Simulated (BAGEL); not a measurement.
# NClO (nitrosyl chloride) at CASPT2(18,12)/6-31G(d) (density fitting with cc-pvqz-jkfit, spherical functions)

What is the vertical ionisation energy of NClO (nitrosyl chloride) at CASPT2(18,12)/6-31G* (density fitting with cc-pvqz-jkfit, spherical functions)? 

Program for the calculation: BAGEL 1.2.2.

7 further runs of the same task are left out: 3 that didn't finish, 4 set aside as unsound or not needed.

**Experimental background.**

Nitrosyl chloride is a bent triatomic molecule in which nitrogen is the central atom, bonded to oxygen and to chlorine. The properties below refer to the gas and are compiled values from reference works.

The Cl–N–O angle is 113.3° in the r0 structure, which is an effective geometry for the ground vibrational level [6]. The rotational constants of that level are A0 = 2.849 cm⁻¹, B0 = 0.191 cm⁻¹ and C0 = 0.179 cm⁻¹ [6]. Since B0 and C0 differ by only 0.012 cm⁻¹ while A0 is some fifteen times larger, the molecule is a near-prolate asymmetric top. Its total dipole moment is 1.9 D [5], and its first ionisation energy is 10.87 ± 0.01 eV [4].

The enthalpy of formation of the gas from the elements is 51.71 kJ/mol at 298.15 K [1]; a second work lists the standard value as 51.7 kJ/mol [3]. For the ideal gas at 0 K it is 12.83 ± 0.2 kcal/mol [2], or about 54 kJ/mol. The difference of about 2 kJ/mol between the two temperatures is in line with the heat contents involved, as the elements together take up slightly more heat on warming than the compound does. Zero-point motion makes the 0 K enthalpy higher, by roughly 0.7 kcal/mol, than the static energy difference between the molecule and its elements.

Sources

[1] a printed reference work, on standard thermodynamic data of inorganic substances
[2] a printed reference work, on enthalpies of formation of small gas molecules
[3] a printed reference work, on standard thermodynamic properties of inorganic substances
[4] a printed reference work, on gas-phase ionization energies and ion thermochemistry of chlorine compounds
[5] a printed reference work, on dielectric and surface properties of inorganic substances
[6] a printed reference work, on rotational constants and geometry of small molecules

The runs below aren't set against these values.

### 1 The molecule

The species is NClO (3 atoms), meant as a singlet with charge 0. SMILES: `O=NCl`. The shape is that of a PBE0-D4/def2-TZVP optimisation.

Bond lengths: O1–N2 1.127 Å, N2–Cl3 1.944 Å. Angles: O1–N2–Cl3 113.9°.

### 2 A single-point energy at CASPT2(18,12)/6-31G(d) (density fitting with cc-pvqz-jkfit, spherical functions)

The input, caspt2.json:

```json
{ "bagel" : [

{
  "title" : "molecule",
  "basis" : "6-31gs.json",
  "df_basis" : "cc-pvqz-jkfit",
  "angstrom" : true,
  "geometry" : [
    { "atom" : "O", "xyz" : [    1.000080,   -0.338330,    0.513880 ] },
    { "atom" : "N", "xyz" : [    0.052050,   -0.599550,   -0.035840 ] },
    { "atom" : "Cl", "xyz" : [   -1.052130,    0.937900,   -0.478040 ] }
  ]
},
{ "title" : "hf" },
{ "title" : "casscf", "nstate" : 1, "nact" : 12, "nclosed" : 7, "maxiter" : 200, "natocc" : true },
{ "title" : "print", "file" : "orbitals.molden", "orbitals" : true },
{ "title" : "smith", "method" : "caspt2", "ms" : true, "xms" : true, "sssr" : true, "shift" : 0.0, "ncore" : 7 }

]}
```

The basis set 6-31G* is read from a file made from the Basis Set Exchange's data (not shown).

The run is started by

```
$ BAGEL_NUM_THREADS=1 BAGEL caspt2.json > caspt2.out
```

Log:

```text
* using 1 threads per process

  ===============================================================
  ===============================================================

  *** Geometry ***

  { "atom" : "O", "xyz" : [      1.889877,     -0.639351,      0.971092 ] },
  { "atom" : "N", "xyz" : [      0.098360,     -1.132985,     -0.067728 ] },
  { "atom" : "Cl", "xyz" : [     -1.988238,      1.772374,     -0.903365 ] },

  Number of auxiliary basis functions:      360

  Since a DF basis is specified, we compute 2- and 3-index integrals:
    o Being stored without compression. Storage requirement is 0.006 GB

  Number of basis functions:       46
  Number of electrons      :       32

    * METHOD: MOLECULE                             0.09

  *** RHF ***

  === Nuclear Repulsion ===
    86.2494624624

      * DIIS with orbital gradients will be used.

  === RHF iteration (6-31gs.json) ===
      0       -588.60099706          0.02077915           0.02
      1       -588.63152185          0.01801477           0.01
      2       -588.67288269          0.00223611           0.01
      3       -588.67485609          0.00102304           0.01
      4       -588.67561792          0.00064394           0.02
      5       -588.67591968          0.00024245           0.02
      6       -588.67597929          0.00005762           0.02
      7       -588.67598091          0.00002588           0.02
      8       -588.67598113          0.00001304           0.01
      9       -588.67598117          0.00000713           0.01
     10       -588.67598119          0.00000210           0.01
     11       -588.67598119          0.00000078           0.02
     12       -588.67598119          0.00000037           0.01
     13       -588.67598119          0.00000010           0.01
     14       -588.67598119          0.00000004           0.02
     15       -588.67598119          0.00000002           0.01
     16       -588.67598119          0.00000001           0.02
    * SCF iteration converged.

    * Permanent dipole moment:
           (   -0.508804,     0.565460,    -0.219143) a.u.

    * METHOD: HF                                   0.32

  ---------------------------
      CASSCF calculation
  ---------------------------

    * nstate   :      1
    * nclosed  :      7
    * nact     :     12
    * nvirt    :     27
  === CASSCF iteration (6-31gs.json) ===

    * Using the second-order algorithm

      0  0      -588.77413314     8.35e-03      1.74

      1  0      -588.82208290     3.17e-03      1.95

      2  0      -588.83856291     1.41e-03      2.04

      3  0      -588.83997691     5.14e-04      1.91

      4  0      -588.84007149     1.99e-04      1.99

      5  0      -588.84008148     8.21e-05      1.82

      6  0      -588.84008291     3.51e-05      1.82

      7  0      -588.84008316     1.53e-05      1.81

      8  0      -588.84008320     6.72e-06      1.80

      9  0      -588.84008321     2.96e-06      1.81

     10  0      -588.84008321     1.30e-06      1.82

     11  0      -588.84008321     5.73e-07      1.81

     12  0      -588.84008321     2.52e-07      1.83

     13  0      -588.84008321     1.11e-07      1.80

     14  0      -588.84008321     4.87e-08      1.78

     15  0      -588.84008321     2.14e-08      1.78

     16  0      -588.84008321     9.38e-09      1.77

    * Second-order optimization converged. *

     guess   0:   closed 111111111...         open ............

  === FCI iteration ===

      0  0      -588.66966726     2.77e-03      0.07
      1  0      -588.81308744     1.25e-03      0.07
      2  0      -588.83433490     5.59e-04      0.07
      3  0      -588.83922223     1.94e-04      0.07
      4  0      -588.83989111     8.49e-05      0.07
      5  0      -588.84003548     4.04e-05      0.08
      6  0      -588.84006926     2.02e-05      0.08
      7  0      -588.84007960     1.10e-05      0.07
      8  0      -588.84008257     5.16e-06      0.07
      9  0      -588.84008311     2.13e-06      0.07
     10  0      -588.84008320     8.18e-07      0.08
     11  0      -588.84008321     3.29e-07      0.07
     12  0      -588.84008321     1.40e-07      0.07
     13  0      -588.84008321     6.16e-08      0.07
     14  0      -588.84008321     2.69e-08      0.07
     15  0      -588.84008321     1.04e-08      0.07
     16  0      -588.84008321     3.98e-09      0.07
     17  0      -588.84008321     1.48e-09      0.08
     18  0      -588.84008321     5.59e-10      0.07
     19  0      -588.84008321     2.05e-10      0.07
    ** throwing out 1 trial vectors **
     20  0 *    -588.84008321     8.13e-11      0.07

     * ci vector, state   0, <S^2> = -0.0000
       222222222...    -0.9476486658
       22222222.2..     0.1658411973
       2222222.2.2.     0.1363854774
       222222ba2ab.    -0.0610462356
       222222ab2ba.    -0.0610462356
       222222.222..     0.0584593766
       22222.222..2     0.0547346999
       22222a2b2.ab     0.0511093967
       22222b2a2.ba     0.0511093967

    * METHOD: CASSCF                              33.00

    * METHOD: PRINT                                0.01

  === SMITH program ===

    * freezing 7 orbitals

    * Approximate memory requirement for SMITH calulation per MPI process:
      o Storage requirement for T-amplitude, lambda, and residual is 0.00 GB
      o Storage requirement for MO integrals is 0.00 GB
    * Calculating and saving rdm4f

    * Zeroth order energy : state  0      -14.5028947544

    * CASPT2 iteration is performed using redundant basis

      ---- iteration ----

        0    -0.31704685     0.00894068      1.01
        1    -0.31825954     0.00065028      1.01
        2    -0.31827047     0.00005961      1.01
        3    -0.31827054     0.00000553      1.02
        4    -0.31827054     0.00000057      1.01

      -------------------

    * CASPT2 energy : state  0     -589.1583537514
        reference weight              0.9108795984

    * METHOD: SMITH                               53.34

  ===============================================================
```

It took 87 s on 1 thread of Arm Neoverse V1, shared host; peak memory 12 GiB.

### 3 The doublet cation at the same level

The input, job.json:

```json
{ "bagel" : [

{
  "title" : "molecule",
  "basis" : "6-31gs.json",
  "df_basis" : "cc-pvqz-jkfit",
  "angstrom" : true,
  "geometry" : [
    { "atom" : "O", "xyz" : [    1.000080,   -0.338330,    0.513880 ] },
    { "atom" : "N", "xyz" : [    0.052050,   -0.599550,   -0.035840 ] },
    { "atom" : "Cl", "xyz" : [   -1.052130,    0.937900,   -0.478040 ] }
  ]
},
{
  "title" : "hf",
  "charge" : 2
},
{
  "title" : "casscf",
  "nstate" : 1,
  "nact" : 12,
  "nclosed" : 7,
  "charge" : 1,
  "nspin" : 1,
  "maxiter" : 200,
  "natocc" : true
},
{
  "title" : "print",
  "file" : "orbitals.molden",
  "orbitals" : true
},
{
  "title" : "smith",
  "method" : "caspt2",
  "ms" : true,
  "xms" : true,
  "sssr" : true,
  "shift" : 0.0,
  "ncore" : 7
}

]}
```

The basis set 6-31G* is read from a file made from the Basis Set Exchange's data (not shown).

The run is started by

```
$ BAGEL_NUM_THREADS=1 BAGEL job.json > job.out
```

Log:

```text
* using 1 threads per process

  ===============================================================
  ===============================================================

  *** Geometry ***

  { "atom" : "O", "xyz" : [      1.889877,     -0.639351,      0.971092 ] },
  { "atom" : "N", "xyz" : [      0.098360,     -1.132985,     -0.067728 ] },
  { "atom" : "Cl", "xyz" : [     -1.988238,      1.772374,     -0.903365 ] },

  Number of auxiliary basis functions:      360

  Since a DF basis is specified, we compute 2- and 3-index integrals:
    o Being stored without compression. Storage requirement is 0.006 GB

  Number of basis functions:       46
  Number of electrons      :       32

    * METHOD: MOLECULE                             0.09

  *** RHF ***

  === Nuclear Repulsion ===
    86.2494624624

      * DIIS with orbital gradients will be used.

  === RHF iteration (6-31gs.json) ===
      0       -587.30798415          0.03548794           0.02
      1       -587.39799644          0.03413660           0.01
      2       -587.52501075          0.00722274           0.01
      3       -587.53489087          0.00244636           0.01
      4       -587.53718048          0.00063497           0.01
      5       -587.53747358          0.00026624           0.01
      6       -587.53753014          0.00011383           0.01
      7       -587.53754537          0.00007758           0.01
      8       -587.53755728          0.00006413           0.01
      9       -587.53757146          0.00005710           0.01
     10       -587.53758132          0.00004757           0.01
     11       -587.53759635          0.00003152           0.01
     12       -587.53760459          0.00001533           0.01
     13       -587.53760533          0.00000933           0.01
     14       -587.53760544          0.00000565           0.01
     15       -587.53760548          0.00000289           0.01
     16       -587.53760548          0.00000211           0.01
     17       -587.53760548          0.00000097           0.01
     18       -587.53760548          0.00000085           0.01
     19       -587.53760549          0.00000063           0.01
     20       -587.53760549          0.00000032           0.01
     21       -587.53760549          0.00000022           0.01
     22       -587.53760549          0.00000016           0.01
     23       -587.53760549          0.00000011           0.01
     24       -587.53760549          0.00000006           0.01
     25       -587.53760549          0.00000003           0.01
     26       -587.53760549          0.00000002           0.01
     27       -587.53760549          0.00000001           0.01
     28       -587.53760549          0.00000001           0.01
    * SCF iteration converged.

    * Permanent dipole moment:
           (   -0.317872,     0.434546,    -0.128167) a.u.

    * METHOD: HF                                   0.46

  ---------------------------
      CASSCF calculation
  ---------------------------

    * nstate   :      1
    * nclosed  :      7
    * nact     :     12
    * nvirt    :     27
  === CASSCF iteration (6-31gs.json) ===

    * Using the second-order algorithm

      0  0      -588.39551823     2.05e-02      5.64

      1  0      -588.45482423     3.68e-03      5.53

      2  0      -588.47318519     1.75e-03      5.72

      3  0      -588.47477780     6.01e-04      5.60

      4  0      -588.47486826     2.00e-04      5.46

      5  0      -588.47487549     6.75e-05      5.42

      6  0      -588.47487621     2.30e-05      5.48

      7  0      -588.47487629     7.94e-06      5.45

      8  0      -588.47487629     2.76e-06      5.44

      9  0      -588.47487630     9.69e-07      5.48

     10  0      -588.47487630     3.41e-07      5.49

     11  0      -588.47487630     1.21e-07      5.45

     12  0      -588.47487630     4.28e-08      5.40

     13  0      -588.47487630     1.52e-08      5.42

     14  0      -588.47487630     5.41e-09      5.46

    * Second-order optimization converged. *

     guess   0:   closed 11111111....         open ........1...

  === FCI iteration ===

      0  0      -588.27270667     2.07e-03      0.16
      1  0      -588.44173292     9.26e-04      0.17
      2  0      -588.46798564     4.05e-04      0.16
      3  0      -588.47351806     1.66e-04      0.16
      4  0      -588.47456653     7.50e-05      0.16
      5  0      -588.47479070     3.41e-05      0.17
      6  0      -588.47484174     2.01e-05      0.17
      7  0      -588.47485998     1.27e-05      0.17
      8  0      -588.47486655     7.89e-06      0.17
      9  0      -588.47486941     4.28e-06      0.20
     10  0      -588.47487061     3.58e-06      0.17
     11  0      -588.47487182     4.02e-06      0.16
     12  0      -588.47487349     5.00e-06      0.17
     13  0      -588.47487497     4.37e-06      0.17
     14  0      -588.47487583     2.72e-06      0.17
     15  0      -588.47487615     1.59e-06      0.16
     16  0      -588.47487626     8.35e-07      0.17
     17  0      -588.47487628     4.64e-07      0.16
     18  0      -588.47487629     2.52e-07      0.17
     19  0      -588.47487630     1.22e-07      0.17
    ** throwing out 1 trial vectors **
     20  0      -588.47487630     5.73e-08      0.17
    ** throwing out 1 trial vectors **
     21  0      -588.47487630     2.68e-08      0.18
    ** throwing out 1 trial vectors **
     22  0      -588.47487630     1.22e-08      0.17
    ** throwing out 1 trial vectors **
     23  0      -588.47487630     6.34e-09      0.18
    ** throwing out 1 trial vectors **
     24  0      -588.47487630     3.10e-09      0.17
    ** throwing out 1 trial vectors **
     25  0      -588.47487630     1.47e-09      0.17
    ** throwing out 1 trial vectors **
     26  0      -588.47487630     7.31e-10      0.17
    ** throwing out 1 trial vectors **
     27  0      -588.47487630     3.21e-10      0.17
    ** throwing out 1 trial vectors **
     28  0      -588.47487630     1.38e-10      0.17
    ** throwing out 1 trial vectors **
     29  0 *    -588.47487630     5.69e-11      0.17

     * ci vector, state   0, <S^2> = 0.7500
       22222222a...    -0.9436723755
       2222222.a2..    -0.1337643393
       222222.2a.2.    -0.0834060942
       222222a2b.a.    -0.0809439445
       222222abaab.    -0.0683157024
       222222baaba.    -0.0634138988
       222222ab2a..    -0.0532968368

    * METHOD: CASSCF                              87.86

    * METHOD: PRINT                                0.01

  === SMITH program ===

    * freezing 7 orbitals

    * Approximate memory requirement for SMITH calulation per MPI process:
      o Storage requirement for T-amplitude, lambda, and residual is 0.00 GB
      o Storage requirement for MO integrals is 0.00 GB
    * Calculating and saving rdm4f

    * Third and Fock-weighted fourth order RDM ( 1, 1) evaluation
      will be done with 2 passes

    * Zeroth order energy : state  0      -19.1386416943

    * CASPT2 iteration is performed using redundant basis

      ---- iteration ----

        0    -0.28545800     0.00804759      0.97
        1    -0.28652710     0.00058209      0.99
        2    -0.28653783     0.00005553      0.98
        3    -0.28653790     0.00000500      0.99
        4    -0.28653790     0.00000055      0.98

      -------------------

    * CASPT2 energy : state  0     -588.7614141964
        reference weight              0.9180060662

    * METHOD: SMITH                               76.44

  ===============================================================
```

It took 2.8 min on 1 thread of Arm Neoverse V1, shared host; peak memory 13 GiB.

### 4 Results

Level: CASPT2(18,12)/6-31G* (density fitting with cc-pvqz-jkfit, spherical functions), 7 core orbitals frozen.

| quantity | value |
| --- | --- |
| singlet NClO: total energy | -589.15835 Eh |
| doublet cation: total energy | -588.76141 Eh |
| vertical ionisation energy (to the doublet cation) | 10.801 eV |

**Reading.** The vertical ionisation energy comes to 10.80 eV (1042 kJ/mol).
